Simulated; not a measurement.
# CF2: composite energy at a relaxed geometry from a Python script

The task is a composite energy at a relaxed geometry, for CF2. SMILES: F[C]F.

Computed with an electronic-structure code, driven from Python. The levels of theory stand in the script.

### 1 Starting point

Bond lengths: F1–C2 1.320 Å, C2–F3 1.320 Å. Angles: F1–C2–F3 118.3°.

The script holds or builds the structure itself.

### 2 The code

File cf2.py:

```python
"""Relax CF2 cheaply, then refine its energy."""

import dft as az
from ase import Atoms
import numpy as np

BASIS = "def2-SVP"
XC = "b3lyp"


def main() -> None:
    atoms = Atoms(["F", "C", "F"], positions=[
        [0.39694, 1.0328, 0.33277],
        [0.32682, -0.27218, 0.14973],
        [-0.72376, -0.76062, -0.4825],
    ])
    cf2 = az.Crystal.molecule_from_ase(atoms)

    calculation = cf2.calculation().basis(gaussian=BASIS).functional(XC)
    symbols = [site.symbol for site in cf2.cartesian_sites]
    start = np.array([site.position_ang for site in cf2.cartesian_sites], dtype=float)
    r = calculation.relax(force_tolerance=0.01, max_steps=100).run().report
    end = np.array(r["positions_ang"])
    print("final positions (A) and the move of each atom")
    for symbol, xyz, old in zip(symbols, end, start):
        print(f"{symbol:2s} {xyz[0]:10.5f} {xyz[1]:10.5f} {xyz[2]:10.5f}   {np.linalg.norm(xyz - old):7.4f}")

    minimum = az.Crystal.molecule()
    for symbol, place in zip(symbols, end):
        minimum = minimum.atom(symbol, place.tolist())
    at_minimum = minimum.calculation()
    # MP2 extrapolated to the basis limit, plus the small-basis difference CCSD(T) - MP2
    level = lambda method, basis: at_minimum.basis(gaussian=basis).correlation(method).run().report
    small, large, cluster = level("mp2", "cc-pVDZ"), level("mp2", "cc-pVTZ"), level("ccsd_t", "cc-pVDZ")
    corr = lambda each: (each["free_energy_ev"] - each["reference_energy_ev"]) / 27.211386246
    mp2_limit = (27 * corr(large) - 8 * corr(small)) / 19
    pieces = {"HF / cc-pVTZ": large["reference_energy_ev"] / 27.211386246, "MP2 correlation, DZ-TZ limit": mp2_limit, "CCSD(T) - MP2 / cc-pVDZ": corr(cluster) - corr(small)}
    for name, value in pieces.items():
        print(f"{name:32s} {value:14.6f} Ha")
    print(f"{'sum':32s} {sum(pieces.values()):14.6f} Ha")
    print("T1 diagnostic", round(cluster["correlation"]["coupled_cluster"]["t1_diagnostic"], 4))


if __name__ == "__main__":
    main()
```

### 3 The input behind the calls

The package turns the script's settings into the engine's input (first run):

```yaml
crystal:
  periodic: [false, false, false]
  atoms:
    - { symbol: F, position_ang: [0.39694, 1.0328, 0.33277] }
    - { symbol: C, position_ang: [0.32682, -0.27218, 0.14973] }
    - { symbol: F, position_ang: [-0.72376, -0.76062, -0.4825] }
basis:
  gaussian:
    orbitals: def2-SVP
hamiltonian:
  xc: b3lyp
relax:
  f_tol: 0.01
  max_steps: 100
```

### 4 The run

Started as:

```
$ python cf2.py
```

**Question.** What results will this script give? Wanted: T1 diagnostic; composite energy.

As calculated:

```
        quantity           value
   T1 diagnostic          0.0177
composite energy  -237.478124 Ha
   runs compared               3
```

In words: All 3 runs converged (16 to 22 cycles). A T1 diagnostic under about 0.02 supports a single-reference treatment, as here. The relaxed geometry gives a rotational constant A of 2.9445 cm⁻¹ for the commonest isotopes; measured is 2.947 cm⁻¹ (a printed reference work, data compilation), a miss of -0.1 %. Ground-state constants hold zero-point motion. Run 0: After 5 moves the largest shift is 0.111 Å. The sum leaves out core correlation, relativity, the Hartree-Fock basis error and zero-point energy; a DZ-TZ extrapolation is rough. b3lyp holds the VWN-RPA fit, as in Gaussian; the form of ORCA and Turbomole is b3lyp5. Inner cores stay frozen, so this is valence correlation. An extrapolation from small basis sets is rough.

**Sources of the measured values.**

Difluorocarbene is a bent triatomic molecule with a singlet ground state, X ¹A₁. The values below are for the gas and come from reference works.

The rotational constants of the ground vibrational level are A₀ = 2.947 cm⁻¹, B₀ = 0.417 cm⁻¹ and C₀ = 0.365 cm⁻¹ [6], which make the molecule a nearly prolate asymmetric top. The F–C–F angle is 104.9° in the r₀ structure [6], an effective geometry that includes zero-point motion. The electric dipole moment is given as 0.47 D [4] and 0.46 D [5].

The enthalpy of formation from the elements, derived from a photoionization onset, is −199.7 ± 5.6 kJ/mol at 0 K and −199.2 ± 5.6 kJ/mol at 298 K [1]. Another compiled value at 298 K is −194.1 ± 9.2 kJ/mol [3], which agrees within the uncertainties. An old value for 0 K, −43.6 ± 1.5 kcal/mol [2], or about −180 kJ/mol, is less negative than later work indicates, and its stated uncertainty should not be relied on. In a comparison made through atomization energies, the zero-point energy of CF₂, roughly 18 kJ/mol, has to be subtracted from the static binding energy; it is larger than any of these uncertainties.

The electron affinity is listed as 0.165 ± 0.01 eV [8]. This is an older value, and later work gives about 0.18 eV.

In fluorocarbon plasmas, CF₂ has been detected by laser-induced fluorescence with excitation at 226 nm in the A ¹B₁ ← X ¹A₁ system [7]. That wavelength pumps a high vibronic band. It is neither the absorption maximum nor the band origin, which lies near 270 nm, and so is not a vertical or adiabatic excitation energy.

Sources

[1] a printed reference work, on dissociative photoionization thermochemistry of fluorinated ethenes
[2] a printed reference work, on enthalpies of formation of small gas molecules
[3] a printed reference work, on heats of formation of free radicals
[4] a printed reference work, on electric dipole moments of small molecules
[5] a printed reference work, on gas-phase electric dipole moments of small molecules
[6] a printed reference work, on rotational constants and geometry of small molecules
[7] a printed reference work, on laser-induced fluorescence detection of plasma species
[8] a printed reference work, on electron affinities of molecules and radicals

From a printed reference work, data compilation, for the gas of CF2: rotational constant 2.947 cm⁻¹.

Timing: 5 timed runs behind this (inputs of 3 atoms) took 0.21 to 5.2 s of wall time each (median 0.85 s), on one thread of Intel Xeon Platinum 8488C (Sapphire Rapids). The hosts were shared, and the program was a development build.
